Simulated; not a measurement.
**triplet AsF3 at 6 levels**

We compute a comparison of 6 runs (UHF/3-21G, U-r2SCAN0/cc-pVDZ, UB2PLYP/cc-pVDZ, UCAM-B3LYP/cc-pVDZ, UB3LYP/6-31G*) of triplet AsF3. 

The results are computed with an electronic-structure code.

33 further runs of the same task are left out: 3 that didn't finish, 30 set aside as unsound or not needed.

**What is known from experiment.**

Arsenic trifluoride is a pyramidal molecule of C₃ᵥ symmetry. The values below are for the gas and are taken from reference works.

The As–F bond length is given as 1.706 Å [8], as 1.710 Å from electron diffraction and microwave work [7], and, in an older value, as 1.712 ± 0.005 Å [9]. The F–As–F angle is given as 95.8° [5], 95.9°, again from electron diffraction and microwave work [7], and 96.2° [6]. These values span 0.006 Å and 0.4°. A rotational constant of 0.1961011 cm⁻¹ is listed [10]; its size matches B, for rotation about an axis perpendicular to the threefold axis. Arsenic and fluorine each have a single stable isotope, so it refers to one isotopologue.

The vibrational frequencies are 738.5 cm⁻¹ for the symmetric stretch ν₁ (A₁), 336.8 cm⁻¹ for the symmetric bend ν₂ (A₁), 698.8 cm⁻¹ for the degenerate stretch ν₃ (E) and 262.0 cm⁻¹ for the degenerate bend ν₄ (E) [4]. Anharmonicity places observed stretching fundamentals below the harmonic frequencies, here by roughly 1%, which is far more than the last quoted digit.

The electric dipole moment is 2.59 ± 0.05 D [3]. In the ultraviolet photoelectron spectrum the first band, assigned to ionisation from an a₁ orbital, has a vertical energy of 13.00 eV [11].

The enthalpy of formation of the gas from the elements is −187.80 kcal/mol at 298 K and −186.82 kcal/mol at 0 K [2]. An older compilation gives −218.3 kcal/mol at 25 °C [1]; this is about 30 kcal/mol more negative than the usual value, near −188 kcal/mol, and is doubtful. Zero-point energy is greater in the molecule than in the elements from which it forms, so a static reaction energy should be more negative than the 0 K enthalpy, by roughly 2 kcal/mol.

Sources

[1] a printed reference work, on standard heats of formation of inorganic compounds
[2] a printed reference work, on standard thermochemical data for arsenic and barium compounds
[3] a printed reference work, on gas-phase electric dipole moments of inorganic molecules
[4] a printed reference work, on vibrational frequencies of pyramidal inorganic molecules and ions
[5] a printed reference work, on bond angles and electron pair repulsion in molecules
[6] a printed reference work, on shapes of AB3 molecules and bond angles
[7] a printed reference work, on gas-phase structures of small inorganic molecules
[8] a printed reference work, on bond lengths and angles of gas-phase molecules
[9] a printed reference work, on bonding and structure of organoarsenic and organoantimony compounds
[10] a printed reference work, on rotational constants and geometries of four-atomic molecules
[11] a printed reference work, on ultraviolet photoelectron ionization energies of small molecules

This is context; the session makes no direct comparison.

**1. Starting point**

AsF3 has 4 atoms, charge 0, and is taken as a triplet. SMILES of the parent species: `F[As](F)F`. The shape is that of a PBE0-D4/def2-TZVP optimisation. That shape belongs to the parent species and isn't relaxed for this state.

Bond lengths: F1–As2 1.715 Å, As2–F3 1.715 Å, As2–F4 1.715 Å. Angles: F1–As2–F3 95.9°, F1–As2–F4 95.9°, F3–As2–F4 95.9°.

**2. The energy at UHF/3-21G (run 1)**

input.yaml

```yaml
crystal:
  periodic: [false, false, false]
  atoms:
    - {symbol: F, position_ang: [-0.445870, 0.395590, 1.362650]}
    - {symbol: As, position_ang: [-0.461950, -0.457240, -0.125630]}
    - {symbol: F, position_ang: [1.203970, -0.865930, -0.112740]}
    - {symbol: F, position_ang: [-0.296160, 0.927580, -1.124280]}
basis:
  gaussian:
    orbitals: 3-21G-spherical.json
total_charge: 0
magnetization:
  spin_polarized: true
  initial_magnetization: 2
hamiltonian:
  xc: hf
accuracy: high
output:
  orbitals: {seedname: orbitals}
```

The basis set 3-21G is read from a file made from the Basis Set Exchange's data (not shown).

Command:

```
$ dft run input.yaml --threads 1 --pin off --max-ram 3480MiB --events-out events.jsonl --progress --plain --runs-dir runs
```

The program printed:

```text
Warning: RAYON_NUM_THREADS=1 ignored (pool sized by the plan → 1); use --threads N
Functional definition: HF
  name "HF"
  exchange = exact_x
  correlation = 0
841 factors; integrals over basis functions are off by at most 4.2e-9 eV
mean field evaluation 1: about -68569.3151 eV, gradient 2.5e1 eV
mean field evaluation 2: about -68569.3767 eV, gradient 2.5e1 eV
mean field evaluation 4: about -68572.1701 eV, gradient 1.8e0 eV
mean field evaluation 8: about -68572.2199 eV, gradient 2.8e-1 eV
mean field evaluation 16: about -68572.2259 eV, gradient 1.7e-2 eV
mean field evaluation 32: about -68571.3892 eV, gradient 1.1e1 eV
mean field evaluation 64: about -68572.2221 eV, gradient 1.3e-2 eV
mean field evaluation 96: about -68572.2214 eV, gradient 1.1e-1 eV
mean field evaluation 128: about -68572.2261 eV, gradient 1.2e-3 eV
mean field evaluation 160: about -68572.2236 eV, gradient 1.4e-2 eV
mean field evaluation 192: about -68572.2199 eV, gradient 2.3e-1 eV
mean field evaluation 224: about -68572.2234 eV, gradient 1.3e-2 eV
mean field evaluation 256: about -68572.2215 eV, gradient 9.1e-3 eV
mean field evaluation 288: about -68572.2216 eV, gradient 1.0e-2 eV
mean field -68572.22607311 eV, -2519.9828282624 hartree, gradient 1.5e-8 eV, S^2 2.014927; 3 other end points of the search recorded, 0 dependent functions left out
reference -68572.22607311 eV, -2519.9828282624 hartree; 31, 29 occupied and 18, 20 virtual orbitals, 841 factors
Total energy: -68572.22607311 eV, -2519.9828282624 hartree
```

Run time: 5.1 s. Hardware: 1 thread of Arm Neoverse V2, shared host; peak memory 0.15 GiB.

**3. The energy at U-r2SCAN0/cc-pVDZ (run 2)**

molecule.yaml

```yaml
basis:
  gaussian:
    orbitals: cc-pVDZ
crystal:
  periodic: [false, false, false]
  atoms:
    - symbol: F
      position_ang: [-0.445870, 0.395590, 1.362650]
    - symbol: As
      position_ang: [-0.461950, -0.457240, -0.125630]
    - symbol: F
      position_ang: [1.203970, -0.865930, -0.112740]
    - symbol: F
      position_ang: [-0.296160, 0.927580, -1.124280]
magnetization:
  spin_polarized: true
  initial_magnetization: 2
hamiltonian:
  xc: {name: r2SCAN0}
accuracy: high
output: {orbitals: {seedname: orbitals}}
```

Command:

```
$ dft run molecule.yaml --threads 1 --pin off --max-ram 3480MiB --events-out events.jsonl --progress --plain --runs-dir runs
```

The program printed:

```text
Warning: RAYON_NUM_THREADS=1 ignored (pool sized by the plan → 1); use --threads N
Functional definition: r2SCAN0
  name "r2SCAN0"
  parameter a = 0.25
  parameter k0 = 0.174
  parameter k1 = 0.065
  parameter a1 = 4.9479
  exchange = (1 - a)*r2scan_x(k0 = k0, k1 = k1, a1 = a1) + a*exact_x
  correlation = r2scan_c
1414 factors; integrals over basis functions are off by at most 4.5e-9 eV
mean field evaluation 1: about -68978.3723 eV, gradient 3.1e1 eV
mean field evaluation 2: about -68973.5710 eV, gradient 4.9e1 eV
mean field evaluation 4: about -68981.7255 eV, gradient 1.2e0 eV
mean field evaluation 8: about -68981.8660 eV, gradient 5.4e-2 eV
mean field evaluation 16: about -68981.8657 eV, gradient 2.6e-2 eV
mean field evaluation 32: about -68981.8710 eV, gradient 1.1e-7 eV
mean field -68981.87099613 eV, -2535.0370015163 hartree, gradient 5.2e-8 eV, S^2 2.008100; 2 other end points of the search recorded, 0 dependent functions left out
reference -68981.87099700 eV, -2535.0370015481 hartree; 31, 29 occupied and 38, 40 virtual orbitals, 1414 factors
Total energy: -68981.87099700 eV, -2535.0370015481 hartree
```

It took 2.1 min on 1 thread of Arm Neoverse V2, shared host; peak memory 0.46 GiB.

Runs 3 to 5 aren't shown in full; the table further down has their settings and results.

**4. The energy at UB3LYP/6-31G(d) (Cartesian functions) (run 6)**

in.yaml

```yaml
crystal:
  periodic: [false, false, false]
  atoms:
    - {symbol: F, position_ang: [-0.445870, 0.395590, 1.362650]}
    - {symbol: As, position_ang: [-0.461950, -0.457240, -0.125630]}
    - {symbol: F, position_ang: [1.203970, -0.865930, -0.112740]}
    - {symbol: F, position_ang: [-0.296160, 0.927580, -1.124280]}
basis:
  gaussian:
    orbitals: "6-31G*"
magnetization:
  spin_polarized: true
  initial_magnetization: 2
hamiltonian:
  xc: {name: B3LYP}
accuracy: high
output: {orbitals: {seedname: orbitals}}
```

Command:

```
$ dft run in.yaml --threads 1 --pin off --max-ram 3480MiB --events-out events.jsonl --progress --plain --runs-dir runs
```

The program printed:

```text
Warning: RAYON_NUM_THREADS=1 ignored (pool sized by the plan → 1); use --threads N
Functional definition: B3LYP
  name "B3LYP"
  parameter a0 = 0.2
  parameter ax = 0.72
  parameter ac = 0.81
  exchange = (1 - a0 - ax)*slater_x + ax*b88_x + a0*exact_x
  correlation = (1 - ac)*vwn_rpa_c + ac*lyp_c
1521 factors; integrals over basis functions are off by at most 3.9e-9 eV
mean field evaluation 1: about -68976.7477 eV, gradient 3.4e1 eV
mean field evaluation 2: about -68966.4510 eV, gradient 6.7e1 eV
mean field evaluation 4: about -68980.4548 eV, gradient 3.3e0 eV
mean field evaluation 8: about -68980.5295 eV, gradient 1.5e-1 eV
mean field evaluation 16: about -68980.5295 eV, gradient 8.9e-4 eV
mean field evaluation 32: about -68980.5326 eV, gradient 1.4e-8 eV
mean field evaluation 64: about -68980.5295 eV, gradient 2.5e-3 eV
mean field -68980.53260641 eV, -2534.9878166014 hartree, gradient 1.4e-8 eV, S^2 2.004141; 3 other end points of the search recorded, 0 dependent functions left out
reference -68980.53263779 eV, -2534.9878177543 hartree; 31, 29 occupied and 49, 51 virtual orbitals, 1521 factors
Total energy: -68980.53263779 eV, -2534.9878177543 hartree
```

Wall time 32 s (1 thread of Arm Neoverse V2, shared host); peak memory 0.39 GiB.

**5. All runs side by side**

```csv
run,level,frozen core orbitals,Cartesian functions,energy (Eh),HOMO energy (eV),⟨S²⟩,wall time
1,UHF/3-21G,–,no,-2519.982828,-5.85,2.015,5.1 s
2,U-r2SCAN0/cc-pVDZ,–,no,-2535.037002,-3.90,2.008,2.1 min
3,UB2PLYP/cc-pVDZ,12,no,-2534.592108,-4.75,2.010,36 s
4,UCAM-B3LYP/cc-pVDZ,–,no,-2535.270707,-4.77,2.006,35 s
5,UB3LYP/6-31G* (spherical functions),–,no,-2534.976014,-3.19,2.004,36 s
6,UB3LYP/6-31G* (Cartesian functions),–,yes,-2534.987818,-3.22,2.004,32 s
```

**6. Outcome**

| quantity | value |
| --- | --- |
| run 6: total energy | -2534.98782 Eh |
| run 6: HOMO energy (highest over α and β) | -3.22 eV |
| run 6: ⟨S²⟩ | 2.004 |

**Reading.** Totals of different functionals can't be ranked against each other. All runs together took 4.5 min, the longest 2.1 min.
